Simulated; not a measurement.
**NaBr (SMILES [Na][Br]) at 6 levels**

We compute a comparison of 6 runs (B2PLYP/STO-3G, B3LYP/STO-3G, HSE06/STO-3G, UPBE0/STO-3G, UCCSD(T)/STO-3G, FCI/STO-3G) of NaBr. 

Program for the calculation: unnamed code.

28 further runs of the same task are left out: 5 that didn't finish, 23 set aside as unsound or not needed.

**Experimental background.**

The values below are compiled figures from reference works for the free diatomic molecule, not for the rock-salt crystal. They serve as a general guide rather than as fine tests of a calculation.

The equilibrium bond length is $250.2\ \mathrm{pm}$ for $\mathrm{Na^{79}Br}$ [3]; a rounded value of $2.50\ \text{Å}$ is also given [2].

The electric dipole moment is listed as $9.09\ \mathrm{D}$ [2], as $9.12\ \mathrm{D}$ [4] and, for $\mathrm{Na^{79}Br}$, as $30.44 \times 10^{-30}\ \mathrm{C\,m}$ [3]. All three correspond to about $9.1\ \mathrm{D}$.

For the stretching vibration, the harmonic frequency is given as $302\ \mathrm{cm^{-1}}$ [6]. The value of $298.5\ \mathrm{cm^{-1}}$ for $\mathrm{Na^{79}Br}$ [3] is listed as a fundamental but is most likely a harmonic frequency too. Anharmonicity places the true fundamental roughly 2 to 3 $\mathrm{cm^{-1}}$ below the harmonic frequency, so both values are best compared with a calculated harmonic frequency.

The dissociation energy $D_e$ of $\mathrm{Na^{79}Br}$ to neutral atoms is $360\ \mathrm{kJ\,mol^{-1}}$ [3]. An experimental bond energy of $88.5\ \mathrm{kcal\,mol^{-1}}$ [5] is higher by about $10\ \mathrm{kJ\,mol^{-1}}$. Two corrections matter in a comparison with theory. Zero-point motion makes the energy measured from the lowest vibrational level about $2\ \mathrm{kJ\,mol^{-1}}$ smaller than $D_e$. Spin-orbit splitting in the free bromine atom lowers the dissociation limit, so that a calculation without it overestimates the dissociation energy by about $15\ \mathrm{kJ\,mol^{-1}}$.

The electron affinity of the molecule is $0.788 \pm 0.01\ \mathrm{eV}$ [1]. The nuclear quadrupole coupling constant of $^{79}\mathrm{Br}$ has a magnitude of about $58\ \mathrm{MHz}$ [7], a rounded older value.

Sources

[1] a printed reference work, on electron affinities of molecules and radicals
[2] a printed reference work, on thermodynamic properties and molecular dipole moments tables
[3] a printed reference work, on ionic bonding in gas-phase alkali halide molecules
[4] a printed reference work, on molecular shape, bond polarity and dipole moments
[5] a printed reference work, on polar covalence and bond energies of gaseous halides
[6] a printed reference work, on vibrational frequencies versus valence and coordination number
[7] a printed reference work, on nuclear quadrupole coupling in diatomic halides

This is context; the session makes no direct comparison.

### 1 The system as given

NaBr: 2 atoms, total charge 0, spin state singlet. As SMILES, `[Na][Br]`. The Br2–Na1 distance was set to 5.014 Å, away from the relaxed value.

### 2 The energy at B2PLYP/STO-3G (run 1)

Contents of molecule.yaml:

```yaml
crystal:
  periodic: [false, false, false]
  atoms:
    - {symbol: Na, position_ang: [3.201301, -1.138130, 1.612066]}
    - {symbol: Br, position_ang: [-1.067110, 0.379380, -0.537360]}
basis:
  gaussian:
    orbitals: STO-3G
hamiltonian:
  xc: {name: B2PLYP}
correlation:
  frozen_orbitals: {Br: 9, Na: 1}
accuracy: high
```

The run is started by

```bash
dft run molecule.yaml --threads 1 --pin off --max-ram 3480MiB --events-out events.jsonl --progress --plain --runs-dir runs
```

The log of the run:

```text
Warning: RAYON_NUM_THREADS=1 ignored (pool sized by the plan → 1); use --threads N
Functional definition: B2PLYP
  name "B2PLYP"
  parameter a = 0.53
  parameter c = 0.27
  exchange = (1 - a)*b88_x + a*exact_x
  correlation = (1 - c)*lyp_c + c*(mp2_os + mp2_ss)
318 factors; integrals over basis functions are off by at most 4.4e-9 eV
mean field evaluation 1: about -73625.5245 eV, gradient 1.3e1 eV
mean field evaluation 2: about -73625.5304 eV, gradient 1.3e1 eV
mean field evaluation 4: about -73625.8390 eV, gradient 3.3e-1 eV
mean field evaluation 8: about -73625.8535 eV, gradient 1.1e-2 eV
mean field evaluation 16: about -73625.8535 eV, gradient 3.8e-6 eV
mean field evaluation 32: about -73625.8508 eV, gradient 2.1e-1 eV
mean field evaluation 64: about -73619.3474 eV, gradient 2.9e1 eV
mean field -73625.85346099 eV, -2705.7002092957 hartree, gradient 1.9e-8 eV, S^2 0.000000; 4 other end points of the search recorded, 0 dependent functions left out; unrestricted orbitals would lower it
10 core orbitals not correlated: weight in the atoms' cores, before any rotation towards them, 1.000 or more for the frozen orbitals, at most 0.000 for the correlated occupied ones
reference -73625.85347981 eV, -2705.7002099872 hartree; 13, 13 occupied and 4, 4 virtual orbitals, 318 factors
second order -1.39390300 eV of doubles, -0.00000000 eV of singles
Total energy: -73626.22983362 eV, -2705.7140407346 hartree
```

It took 2.3 s on 1 thread of Intel Xeon 6975P-C (Granite Rapids), shared host; peak memory 0.11 GiB.

### 3 The energy at B3LYP/STO-3G (run 2)

Contents of job.yaml:

```yaml
crystal:
  periodic: [false, false, false]
  atoms:
    - {symbol: Na, position_ang: [3.201301, -1.138130, 1.612066]}
    - {symbol: Br, position_ang: [-1.067110, 0.379380, -0.537360]}
basis:
  gaussian:
    orbitals: STO-3G
hamiltonian:
  xc: {name: B3LYP}
accuracy: high
```

The run is started by

```bash
dft run job.yaml --threads 1 --pin off --max-ram 3480MiB --events-out events.jsonl --progress --plain --runs-dir runs
```

The log of the run:

```text
Warning: RAYON_NUM_THREADS=1 ignored (pool sized by the plan → 1); use --threads N
Functional definition: B3LYP
  name "B3LYP"
  parameter a0 = 0.2
  parameter ax = 0.72
  parameter ac = 0.81
  exchange = (1 - a0 - ax)*slater_x + ax*b88_x + a0*exact_x
  correlation = (1 - ac)*vwn_rpa_c + ac*lyp_c
318 factors; integrals over basis functions are off by at most 4.4e-9 eV
mean field evaluation 1: about -73636.7675 eV, gradient 1.7e1 eV
mean field evaluation 2: about -73611.0894 eV, gradient 3.0e1 eV
mean field evaluation 4: about -73611.9159 eV, gradient 2.2e1 eV
mean field evaluation 8: about -73637.0722 eV, gradient 9.2e0 eV
mean field evaluation 16: about -73637.6311 eV, gradient 2.7e-6 eV
mean field evaluation 32: about -73637.6305 eV, gradient 1.6e-2 eV
mean field -73637.63107771 eV, -2706.1330287269 hartree, gradient 1.8e-8 eV, S^2 0.000000; 1 other end points of the search recorded, 0 dependent functions left out
reference -73637.63110680 eV, -2706.1330297959 hartree; 23, 23 occupied and 4, 4 virtual orbitals, 318 factors
Total energy: -73637.63110680 eV, -2706.1330297959 hartree
```

Wall time 1.4 s (1 thread of Intel Xeon 6975P-C (Granite Rapids), shared host); peak memory 0.11 GiB.

Runs 3 to 5 aren't shown in full; the table further down has their settings and results.

### 4 The energy at FCI/STO-3G (run 6)

Contents of in.yaml:

```yaml
crystal:
  periodic: [false, false, false]
  atoms:
    - {symbol: Na, position_ang: [3.201301, -1.138130, 1.612066]}
    - {symbol: Br, position_ang: [-1.067110, 0.379380, -0.537360]}
basis:
  gaussian: {orbitals: STO-3G}
magnetization: {spin_polarized: false}
correlation: {method: fci, frozen_orbitals: {Br: 9, Na: 1}}
accuracy: high
```

The run is started by

```bash
dft run in.yaml --threads 1 --pin off --max-ram 3480MiB --events-out events.jsonl --progress --plain --runs-dir runs
```

The log of the run:

```text
Warning: RAYON_NUM_THREADS=1 ignored (pool sized by the plan → 1); use --threads N
Functional definition: HF
  name "HF"
  exchange = exact_x
  correlation = 0
318 factors; integrals over basis functions are off by at most 4.4e-9 eV
mean field evaluation 1: about -73590.8617 eV, gradient 1.1e1 eV
mean field evaluation 2: about -73590.8738 eV, gradient 1.1e1 eV
mean field evaluation 4: about -73591.0829 eV, gradient 1.4e-1 eV
mean field evaluation 8: about -73591.0845 eV, gradient 1.3e-3 eV
mean field -73591.08451138 eV, -2704.4224739647 hartree, gradient 9.9e-8 eV, S^2 0.000000; 0 other end points of the search recorded, 0 dependent functions left out
10 core orbitals not correlated: weight in the atoms' cores, before any rotation towards them, 1.000 or more for the frozen orbitals, at most 0.000 for the correlated occupied ones
reference -73591.08451138 eV, -2704.4224739647 hartree; 13, 13 occupied and 4, 4 virtual orbitals, 318 factors
state -73592.18942257 eV, -2704.4630787019 hartree
Total energy: -73592.18942257 eV, -2704.4630787019 hartree
```

Wall time 6.3 s (1 thread of Intel Xeon 6975P-C (Granite Rapids), shared host); peak memory 0.2 GiB.

### 5 All runs side by side

```csv
run,level,frozen core orbitals,energy (Eh),wall time
1,B2PLYP/STO-3G,10,-2705.714041,2.3 s
2,B3LYP/STO-3G,–,-2706.133030,1.4 s
3,HSE06/STO-3G,–,-2705.828982,1.8 s
4,UPBE0/STO-3G,–,-2705.834542,5.7 s
5,UCCSD(T)/STO-3G,10,-2704.463224,0.46 s
6,FCI/STO-3G,10,-2704.463079,6.3 s
```

### 6 Summary of results

| quantity | value |
| --- | --- |
| run 6: total energy | -2704.46308 Eh |
| run 6: correlation energy (10 core orbitals frozen) | -40.6 mEh |

What this shows: Against full CI in this basis: UCCSD(T) -0.1 mEh. Totals of different functionals can't be ranked against each other. In run 1 the log says that unrestricted orbitals would lower the reference, so the values rest on an unstable closed-shell determinant (other closed-shell runs at this shape may share the fault). In runs 1, 2, 3, 4, 5, 6 the basis is minimal, so the values are rough. Spin contamination of the reference: run 4 ⟨S²⟩ = 0.22. All runs together took 18 s, the longest 6.3 s.
